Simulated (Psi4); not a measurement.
# GeH3F (fluorogermane): wB97X-D/def2-SVP (density fitting with def2-universal-jkfit, sweep point 3)

Aim: the vertical ionisation energy of GeH3F (fluorogermane) at wB97X-D/def2-SVP (density fitting with def2-universal-jkfit, sweep point 3), from 2 runs. 

Program for the calculation: Psi4 1.11.

4 further runs of the same task are left out: 2 for a known fault of the program, 2 set aside as unsound or not needed.

**Experimental background.**

Vibrational spectroscopy of the gas gives all six fundamentals of this C₃ᵥ molecule, here as compiled values. The Ge–H stretches lie at 2120.6 cm⁻¹ (ν₁, a₁) and 2131.8 cm⁻¹ (ν₄, e) [1]. The GeH₃ deformations follow at 859.0 cm⁻¹ (ν₂, a₁) and 874.2 cm⁻¹ (ν₅, e), the Ge–F stretch at 689.1 cm⁻¹ (ν₃, a₁) and the GeH₃ rock at 642.5 cm⁻¹ (ν₆, e) [1]. These are observed fundamentals, so they include anharmonicity. It matters most for the Ge–H stretches, where harmonic wavenumbers lie higher by very roughly 70 cm⁻¹.

Microwave and infrared spectroscopy together give a Ge–F bond length of 1.732 Å in the gas, also a compiled value [2]. Zero-point motion generally makes a bond length derived from rotational constants slightly longer than the equilibrium one, here by perhaps a few thousandths of an ångström.

Photoelectron spectroscopy of the gas gives a compiled vertical ionisation energy of 12.3 eV for the 2e orbital [3]. The label counts valence orbitals only, since an all-electron numbering would also include e orbitals of the germanium core. The matching calculated quantity is the energy difference between cation and neutral molecule, both at the neutral geometry; an adiabatic value would also include the relaxation of the cation.

Sources

[1] a printed reference work, on vibrational frequencies of small polyatomic molecules
[2] a printed reference work, on gas-phase molecular structures, bond lengths and angles
[3] a printed reference work, on photoelectron ionization energies of small inorganic molecules

The runs below aren't set against these values.

**1. The molecule**

The species is GeH3F (5 atoms), meant as a singlet with charge 0. SMILES: `[F][GeH3]`. The coordinates come from a PBE0-D4/def2-TZVP relaxation.

Bond lengths: F1–Ge2 1.742 Å, Ge2–H3 1.533 Å, Ge2–H4 1.533 Å, Ge2–H5 1.533 Å. Angles: F1–Ge2–H3 106.2°, F1–Ge2–H4 106.2°, F1–Ge2–H5 106.3°, H3–Ge2–H4 112.5°, H3–Ge2–H5 112.5°, H4–Ge2–H5 112.5°.

**2. A single-point energy at wB97X-D/def2-SVP (density fitting with def2-universal-jkfit, sweep point 3)**

fgeh3.py reads:

```python
import psi4

psi4.set_memory(1600000000)
psi4.set_num_threads(1)
psi4.set_output_file('output.dat', False)

geom = psi4.geometry("""
0 1
F     -1.97759839     0.89629710     2.19623970
Ge     0.12887932    -0.07861261    -0.13757206
H      2.51522547    -0.96753978     1.24457363
H     -1.18637006    -2.22609737    -1.57074035
H      0.61434996     2.23667984    -1.81054660
units bohr
symmetry c1
""")

psi4.set_options({
    'basis': 'def2-SVP',
    'reference': 'rks',
    'puream': True,
    'scf_type': 'df',
    'dft_radial_points': 99,
    'dft_spherical_points': 590,
    'df_basis_scf': 'def2-universal-jkfit',
})

energy_value, wavefunction = psi4.energy('WB97X-D', molecule=geom, return_wfn=True)
print(f'total energy {energy_value:.8f} hartree = {energy_value * 27.211386:.5f} eV')
for k, v in sorted(psi4.core.scalar_variables().items()):
    print(f'{k:45s} {v:18.10f}')
```

On the command line:

```
python fgeh3.py
```

output.dat, shortened:

```text
[...]
  Running in c1 symmetry.
[...]
  Nuclear repulsion =  126.699030089755894
[...]
  Multiplicity = 1
[...]
  Nalpha       = 22
  Nbeta        = 22
[...]
    Number of basis functions: 61
[...]
   @DF-RKS iter   1: -2177.11998754996466   -2.36094e+00   3.81302e-02 DIIS/ADIIS
[...]
   @DF-RKS iter   8: -2178.36355551770066   -6.63313e-08   7.21567e-07 DIIS
[...]
    Orbital Energies [Eh]
    ---------------------
    Doubly Occupied:
       1A   -398.986212     2A    -49.959331     3A    -44.471399
       4A    -44.470451     5A    -44.470451     6A    -24.770506
       7A     -6.364676     8A     -4.533621     9A     -4.529346
      10A     -4.529345    11A     -1.356428    12A     -1.343146
      13A     -1.343145    14A     -1.339539    15A     -1.339538
      16A     -1.204860    17A     -0.665492    18A     -0.505167
      19A     -0.498128    20A     -0.498122    21A     -0.421924
      22A     -0.421900
[...]
  @DF-RKS Final Energy: -2178.36355551770066
   => Energetics <=
    Nuclear Repulsion Energy =            126.6990300897558939
    One-Electron Energy =               -3287.9056972901130393
    Two-Electron Energy =                1050.1014188130125149
    DFT Exchange-Correlation Energy =     -67.2573100395539996
    Empirical Dispersion Energy =          -0.0009970908025713
    VV10 Nonlocal Energy =                  0.0000000000000000
    Total Energy =                      -2178.3635555177011156
[...]
 Multipole Moments:
 ------------------------------------------------------------------------------------
     Multipole            Electronic (a.u.)      Nuclear  (a.u.)        Total (a.u.)
 ------------------------------------------------------------------------------------
 L = 1.  Multiply by 2.5417464519 to convert [e a0] to [Debye]
 Dipole X            :          0.3140994            0.2320869            0.5461862
 Dipole Y            :         -0.1447989           -0.1077987           -0.2525976
 Dipole Z            :         -0.3484322           -0.2568343           -0.6052665
 Magnitude           :                                                    0.8535060
[...]
```

On the terminal:

```text
total energy -2178.36355552 hartree = -59276.29156 eV
CURRENT ENERGY                                  -2178.3635555177
CURRENT REFERENCE ENERGY                        -2178.3635555177
DD SOLVATION ENERGY                                 0.0000000000
DFT FUNCTIONAL TOTAL ENERGY                     -2178.3625584269
DFT TOTAL ENERGY                                -2178.3635555177
DFT VV10 ENERGY                                     0.0000000000
DFT XC ENERGY                                     -67.2573100396
DISPERSION CORRECTION ENERGY                       -0.0009970908
GRID ELECTRONS ALPHA                               21.9999997265
GRID ELECTRONS BETA                                21.9999997265
GRID ELECTRONS TOTAL                               43.9999994529
NUCLEAR REPULSION ENERGY                          126.6990300898
ONE-ELECTRON ENERGY                             -3287.9056972901
PCM POLARIZATION ENERGY                             0.0000000000
PE ENERGY                                           0.0000000000
SCF ITERATION ENERGY                            -2178.3635555177
SCF ITERATIONS                                      8.0000000000
SCF TOTAL ENERGY                                -2178.3635555177
TWO-ELECTRON ENERGY                              1050.1014188130
WB97X-D DISPERSION CORRECTION ENERGY               -0.0009970908
XC GRID RADIAL POINTS                              99.0000000000
XC GRID SPHERICAL POINTS                          590.0000000000
XC GRID TOTAL POINTS                           279270.0000000000
```

Wall time 4.8 s (1 thread of INTEL XEON PLATINUM 8581C at 2.30GHz (Emerald Rapids), shared host); peak memory 0.67 GiB.

**3. The doublet cation, same level**

run.py reads:

```python
import psi4

psi4.set_memory(1600000000)
psi4.set_num_threads(1)
psi4.core.set_output_file('fgeh3.out', False)

geom = psi4.geometry("""
1 2
F     -1.97759839     0.89629710     2.19623970
Ge     0.12887932    -0.07861261    -0.13757206
H      2.51522547    -0.96753978     1.24457363
H     -1.18637006    -2.22609737    -1.57074035
H      0.61434996     2.23667984    -1.81054660
units au
symmetry c1
""")

options = {'reference': 'uks', 'puream': True, 'scf_type': 'df', 'dft_radial_points': 99, 'dft_spherical_points': 590, 'df_basis_scf': 'def2-universal-jkfit', 'maxiter': 150}
psi4.set_options(options)

energy_value = psi4.energy('wb97x-d/def2-SVP')
print(f'total energy {energy_value:.8f} hartree = {energy_value * 27.211386:.5f} eV')
for k, v in sorted(psi4.core.scalar_variables().items()):
    print(f'{k:45s} {v:18.10f}')
```

On the command line:

```
python run.py
```

fgeh3.out, shortened:

```text
[...]
  Running in c1 symmetry.
[...]
  Nuclear repulsion =  126.699030089755894
[...]
  Multiplicity = 2
[...]
  Nalpha       = 22
  Nbeta        = 21
[...]
    Number of basis functions: 61
[...]
   @DF-UKS iter   1: -2176.71180835881842   -1.95276e+00   3.80563e-02 ADIIS/DIIS
[...]
   @DF-UKS iter  18: -2177.90948494173472    1.22212e-07   2.28740e-07 DIIS
[...]
   @S^2 Observed:                7.623573199E-01
[...]
    Orbital Energies [Eh]
    ---------------------
    Alpha Occupied:
       1A   -399.285113     2A    -50.258687     3A    -44.771192
       4A    -44.770583     5A    -44.768594     6A    -25.101918
       7A     -6.663413     8A     -4.832445     9A     -4.831591
      10A     -4.824237    11A     -1.656925    12A     -1.645448
      13A     -1.638643    14A     -1.638600    15A     -1.637361
      16A     -1.521775    17A     -0.967059    18A     -0.824910
      19A     -0.811885    20A     -0.791110    21A     -0.754272
      22A     -0.694694
    Alpha Virtual:
      23A     -0.182701    24A     -0.144070    25A     -0.110915
[...]
  @DF-UKS Final Energy: -2177.90948494173472
   => Energetics <=
    Nuclear Repulsion Energy =            126.6990300897558939
    One-Electron Energy =               -3274.7482780032960363
    Two-Electron Energy =                1037.1838453658954222
    DFT Exchange-Correlation Energy =     -67.0430853032875547
    Empirical Dispersion Energy =          -0.0009970908025713
    VV10 Nonlocal Energy =                  0.0000000000000000
    Total Energy =                      -2177.9094849417347177
[...]
 Multipole Moments:
 ------------------------------------------------------------------------------------
     Multipole            Electronic (a.u.)      Nuclear  (a.u.)        Total (a.u.)
 ------------------------------------------------------------------------------------
 L = 1.  Multiply by 2.5417464519 to convert [e a0] to [Debye]
 Dipole X            :          0.5826193            0.2320869            0.8147062
 Dipole Y            :         -0.6489843           -0.1077987           -0.7567830
 Dipole Z            :         -0.4766388           -0.2568343           -0.7334732
 Magnitude           :                                                    1.3320846
[...]
```

The script printed:

```text
total energy -2177.90948494 hartree = -59263.93567 eV
CURRENT ENERGY                                  -2177.9094849417
CURRENT REFERENCE ENERGY                        -2177.9094849417
DD SOLVATION ENERGY                                 0.0000000000
DFT FUNCTIONAL TOTAL ENERGY                     -2177.9084878509
DFT TOTAL ENERGY                                -2177.9094849417
DFT VV10 ENERGY                                     0.0000000000
DFT XC ENERGY                                     -67.0430853033
DISPERSION CORRECTION ENERGY                       -0.0009970908
GRID ELECTRONS ALPHA                               21.9999997098
GRID ELECTRONS BETA                                20.9999997503
GRID ELECTRONS TOTAL                               42.9999994601
NUCLEAR REPULSION ENERGY                          126.6990300898
ONE-ELECTRON ENERGY                             -3274.7482780033
PCM POLARIZATION ENERGY                             0.0000000000
PE ENERGY                                           0.0000000000
SCF ITERATION ENERGY                            -2177.9094849417
SCF ITERATIONS                                     18.0000000000
SCF TOTAL ENERGY                                -2177.9094849417
TWO-ELECTRON ENERGY                              1037.1838453659
WB97X-D DISPERSION CORRECTION ENERGY               -0.0009970908
XC GRID RADIAL POINTS                              99.0000000000
XC GRID SPHERICAL POINTS                          590.0000000000
XC GRID TOTAL POINTS                           279270.0000000000
```

It took 11 s on 1 thread of INTEL XEON PLATINUM 8581C at 2.30GHz (Emerald Rapids), shared host; peak memory 0.68 GiB.

**4. Outcome**

Level: wB97X-D/def2-SVP (density fitting with def2-universal-jkfit, sweep point 3).

| quantity | value |
| --- | --- |
| singlet GeH3F: total energy | -2178.36356 Eh |
| singlet GeH3F: dipole moment | 2.17 D |
| singlet GeH3F: HOMO energy | -11.48 eV |
| singlet GeH3F: LUMO energy | 1.98 eV |
| singlet GeH3F: HOMO–LUMO gap | 13.47 eV |
| singlet GeH3F: dispersion energy | -2.62 kJ/mol |
| doublet cation: total energy | -2177.90948 Eh |
| doublet cation: HOMO energy (highest over α and β) | -18.48 eV |
| doublet cation: LUMO energy (lowest over α and β) | -13.23 eV |
| doublet cation: dispersion energy | -2.62 kJ/mol |
| doublet cation: ⟨S²⟩ | 0.762 |
| vertical ionisation energy (to the doublet cation) | 12.356 eV |

What this shows: Removing an electron at fixed nuclei costs 12.36 eV (1192 kJ/mol). −ε(HOMO) before ionisation, 11.48 eV, is 0.88 eV below this ionisation energy.
